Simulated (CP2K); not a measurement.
# UPBE/DZVP-MOLOPT-SR-GTH (core potential) run of HS (SMILES [SH])

Aim: the energy change on altering one bond length of HS at UPBE/DZVP-MOLOPT-SR-GTH (core potential), from 2 runs. 

Program for the calculation: CP2K 2026.2.

4 further runs of the same task are left out: 1 that didn't finish, 3 set aside as unsound or not needed.

**Experimental background.**

HS is a diatomic radical with a single S–H σ bond and an unpaired electron in a π orbital that is essentially a sulfur 3p lone-pair orbital. All values here are taken from reference works.

The ground-state bond length is 1.341 Å [9], in line with the usual equilibrium distance. The harmonic frequency of the same state is 2697.0 cm⁻¹ [9]; this is an older value, and later measurements run from about the same figure to some 15 cm⁻¹ above it. The bond dissociation energy D₀ is given as 3.53 eV [8], which is low against the usual value of about 3.6 eV. As a D₀, it is smaller than the well depth of a calculated potential curve by the zero-point energy, about 0.17 eV.

The bond is only weakly polar, with a dipole moment of 0.758 D [7].

Removing an electron from the π shell takes 10.4219 ± 0.0004 eV [4]. Adding one fills that shell and gives closed-shell HS⁻; the electron affinity is listed as 2.319 ± 0.01 eV [5] and as 2.314 eV [6], a difference that lies within the uncertainty of the first.

For the gas-phase enthalpy of formation, the values are 143.0 ± 0.8 kJ/mol at 298 K [3], 138.5 ± 8 kJ/mol at 298 K [2] and 145 ± 20 kJ/mol [1]. They span 6.5 kJ/mol and agree within their uncertainties, the first being much the most tightly bounded.

Sources

[1] a printed reference work, on thermochemical and electrochemical data tables
[2] a printed reference work, on heats of formation of free radicals
[3] a printed reference work, on enthalpies of formation of free radicals
[4] a printed reference work, on ionisation energies of gas-phase atoms and small molecules
[5] a printed reference work, on electron affinities from negative-ion charge transfer reactions
[6] a printed reference work, on electron affinities and ionization of atoms and molecules
[7] a printed reference work, on electric dipole moments of small molecules
[8] a printed reference work, on spectroscopic constants of diatomic molecules
[9] a printed reference work, on ab initio calculations of small molecule properties

The runs below aren't set against these values.

## (1) The system as given

HS has 2 atoms, charge 0, and is taken as a doublet. As SMILES, `[SH]`. Geometry: relaxed at PBE0-D4/def2-TZVP.

Bond lengths: S1–H2 1.346 Å.

## (2) A single-point energy at UPBE/DZVP-MOLOPT-SR-GTH (core potential)

File molecule.inp:

```
&GLOBAL
   PROJECT molecule
   RUN_TYPE ENERGY
   PRINT_LEVEL MEDIUM
&END
&FORCE_EVAL
   METHOD Quickstep
   &DFT
      BASIS_SET_FILE_NAME BASIS_MOLOPT
      POTENTIAL_FILE_NAME GTH_POTENTIALS
      MULTIPLICITY 2
      SPIN_POLARIZED T
      &QS
         METHOD GPW
         EPS_DEFAULT 1.0E-10
      &END
      &MGRID
         CUTOFF 400
         REL_CUTOFF 50
         NGRIDS 4
      &END
      &POISSON
         PERIODIC NONE
         POISSON_SOLVER MULTIPOLE
      &END
      &SCF
         SCF_GUESS ATOMIC
         EPS_SCF 1.0E-06
         MAX_SCF 30
         &OT
            MINIMIZER CG
            PRECONDITIONER FULL_SINGLE_INVERSE
         &END
         &OUTER_SCF
            EPS_SCF 1.0E-06
            MAX_SCF 5
         &END
      &END
      &XC
         &XC_FUNCTIONAL PBE
         &END
      &END
      &PRINT
         &MOMENTS
            PERIODIC F
            REFERENCE COM
            MAX_MOMENT 1
         &END
         &MO_CUBES
            NLUMO 1
            NHOMO -1
            WRITE_CUBE F
         &END
         &HIRSHFELD OFF
         &END
      &END
   &END
   &SUBSYS
      &CELL
         ABC 8.1 7.4 7.6
         PERIODIC NONE
      &END
      &COORD
         UNIT bohr
         S      1.0857610    -0.3549095     0.5583385
         H     -1.0857610     0.3549095    -0.5583385
      &END
      &TOPOLOGY
         &CENTER_COORDINATES
         &END
      &END
      &KIND S
         BASIS_SET DZVP-MOLOPT-SR-GTH-q6
         POTENTIAL GTH-PBE-q6
      &END
      &KIND H
         BASIS_SET DZVP-MOLOPT-SR-GTH-q1
         POTENTIAL GTH-PBE-q1
      &END
   &END
&END
```

Run with:

```console
$ OMP_NUM_THREADS=1 cp2k.psmp -i molecule.inp > molecule.out 2>&1
```

Output, cut to the lines that bear on the results:

```text
CP2K| version string:                                       CP2K version 2026.2
[...]
 GLOBAL| Method name                                                        CP2K
[...]
 GLOBAL| Run type                                                         ENERGY
[...]
 DFT| Spin unrestricted (spin-polarized) Kohn-Sham calculation               UKS
 DFT| Multiplicity                                                             2
[...]
 DFT| Charge                                                                   0
[...]
 FUNCTIONAL| PBE:
 QS| Method:                                                                 GPW
[...]
 QS| Density cutoff [a.u.]:                                                200.0
[...]
 QS| Relative density cutoff [a.u.]:                                        25.0
[...]
                             - Atoms:                                          2
[...]
                             - Spherical basis functions:                     18
[...]
 Number of electrons:                                                          4
[...]
     1 OT CG       0.80E-01    0.8     0.14560664       -10.2062463423 -1.02E+01
[...]
    16 OT CG       0.24E+00    0.9     0.00000097       -10.7345240493 -2.68E-11
  *** SCF run converged in    16 steps ***
[...]
  Overlap energy of the core charge distribution:               0.00000010837631
  Self energy of the core charge distribution:                -25.59002753948753
  Core Hamiltonian energy:                                      5.88840180526003
  Hartree energy:                                              11.52099899132464
  Exchange-correlation energy:                                 -2.55389741480257
  Total energy:                                               -10.73452404932912
[...]
                     Mulliken Population Analysis
 #  Atom  Element  Kind  Atomic population (alpha,beta) Net charge  Spin moment
       1     S        1         3.524965     2.520511    -0.045476     1.004453
       2     H        2         0.475035     0.479489     0.045476    -0.004453
 # Total charge and spin        4.000000     3.000000     0.000000     1.000000
[...]
  Dipole moment [Debye]
    X= -0.6499235E+00 Y=  0.2131029E+00 Z= -0.3348155E+00  Total=      0.7615214
[...]
 HOMO - LUMO gap [eV] :    0.435221
 ENERGY| Total FORCE_EVAL ( QS ) energy [hartree]            -10.734524049329123
[...]
```

Run time: 1.7 min. Hardware: 1 thread of Arm Neoverse V1, shared host; peak memory 0.53 GiB.

## (3) The distorted shape at the same level

File molecule.inp:

```
&global
   project molecule
   run_type ENERGY
   print_level MEDIUM
&end
&force_eval
   method QS
   &dft
      basis_set_file_name BASIS_MOLOPT
      potential_file_name GTH_POTENTIALS
      multiplicity 2
      lsd T
      &qs
         method GPW
         eps_default 1.0E-10
      &end
      &mgrid
         cutoff 400
         rel_cutoff 50
         ngrids 4
      &end
      &poisson
         periodic NONE
         poisson_solver MULTIPOLE
      &end
      ! SCF settings
      &scf
         scf_guess ATOMIC
         eps_scf 1.0E-06
         max_scf 30
         &ot
            minimizer DIIS
            preconditioner FULL_SINGLE_INVERSE
         &end
         &outer_scf
            eps_scf 1.0E-06
            max_scf 10
         &end
      &end
      ! exchange and correlation
      &xc
         &xc_functional PBE
         &end
      &end
      ! extra output
      &print
         &moments
            periodic F
            reference COM
            max_moment 1
         &end
         &mo_cubes
            nlumo 3
            nhomo -1
            write_cube F
         &end
         &hirshfeld OFF
         &end
      &end
   &end
   ! atoms, cell and kinds
   &subsys
      &cell
         abc 9.1 7.7 8.1
         periodic NONE
      &end
      &coord
         S      5.584226     3.511936     4.581838
         H      3.515774     4.188064     3.518162
      &end
      &kind S
         basis_set DZVP-MOLOPT-SR-GTH-q6
         potential GTH-PBE-q6
      &end
      &kind H
         basis_set DZVP-MOLOPT-SR-GTH-q1
         potential GTH-PBE-q1
      &end
   &end
&end
```

Run with:

```console
$ OMP_NUM_THREADS=1 cp2k.psmp molecule.inp > molecule.out
```

Output, cut to the lines that bear on the results:

```text
CP2K| version string:                                       CP2K version 2026.2
[...]
 GLOBAL| Method name                                                        CP2K
[...]
 GLOBAL| Run type                                                         ENERGY
[...]
 DFT| Spin unrestricted (spin-polarized) Kohn-Sham calculation               UKS
 DFT| Multiplicity                                                             2
[...]
 DFT| Charge                                                                   0
[...]
 FUNCTIONAL| PBE:
 QS| Method:                                                                 GPW
[...]
 QS| Density cutoff [a.u.]:                                                200.0
[...]
 QS| Relative density cutoff [a.u.]:                                        25.0
[...]
                             - Atoms:                                          2
[...]
                             - Spherical basis functions:                     18
[...]
 Number of electrons:                                                          4
[...]
     1 OT DIIS     0.80E-01    1.1     0.18216747       -10.1219580788 -1.01E+01
[...]
     5 OT DIIS     0.80E-01    1.2     0.00000099       -10.5988132280 -7.79E-11
  *** SCF run converged in     5 steps ***
[...]
  Overlap energy of the core charge distribution:               0.00000000000000
  Self energy of the core charge distribution:                -25.59002753948753
  Core Hamiltonian energy:                                      5.80856541876408
  Hartree energy:                                              11.66431476471056
  Exchange-correlation energy:                                 -2.48166587199665
  Total energy:                                               -10.59881322800953
[...]
                     Mulliken Population Analysis
 #  Atom  Element  Kind  Atomic population (alpha,beta) Net charge  Spin moment
       1     S        1         3.914947     2.273949    -0.188897     1.640998
       2     H        2         0.085053     0.726051     0.188897    -0.640998
 # Total charge and spin        4.000000     3.000000    -0.000000     1.000000
[...]
  Dipole moment [Debye]
    X= -0.1485771E+01 Y=  0.4868237E+00 Z= -0.7652428E+00  Total=      1.7407210
[...]
 HOMO - LUMO gap [eV] :    0.466527
 ENERGY| Total FORCE_EVAL ( QS ) energy [hartree]            -10.598813228009533
[...]
```

Run time: 1.9 min. Hardware: 1 thread of Arm Neoverse V1, shared host; peak memory 0.66 GiB.

## (4) Results

At UPBE/DZVP-MOLOPT-SR-GTH (core potential):

| quantity | value |
| --- | --- |
| first shape: total energy | -10.73452 Eh |
| first shape: dipole moment | 0.76 D |
| first shape: HOMO energy (highest over α and β) | -5.74 eV |
| first shape: LUMO energy (lowest over α and β) | -5.30 eV |
| first shape: ⟨S²⟩ | 0.754 |
| distorted shape: total energy | -10.59881 Eh |
| distorted shape: dipole moment | 1.74 D |
| distorted shape: HOMO energy (highest over α and β) | -5.21 eV |
| distorted shape: LUMO energy (lowest over α and β) | -4.74 eV |
| distorted shape: ⟨S²⟩ | 1.217 |
| energy change with the S1–H2 bond stretched from 1.346 to 2.422 Å | 3.693 eV |

**Reading.** With the S1–H2 bond stretched from 1.346 to 2.422 Å the energy rises by 3.69 eV (85 kcal/mol). The first shape isn't relaxed at this level, so the change isn't measured from a minimum. ⟨S²⟩ (distorted shape) is 1.22 where a pure doublet has 0.75: the reference is spin-contaminated.
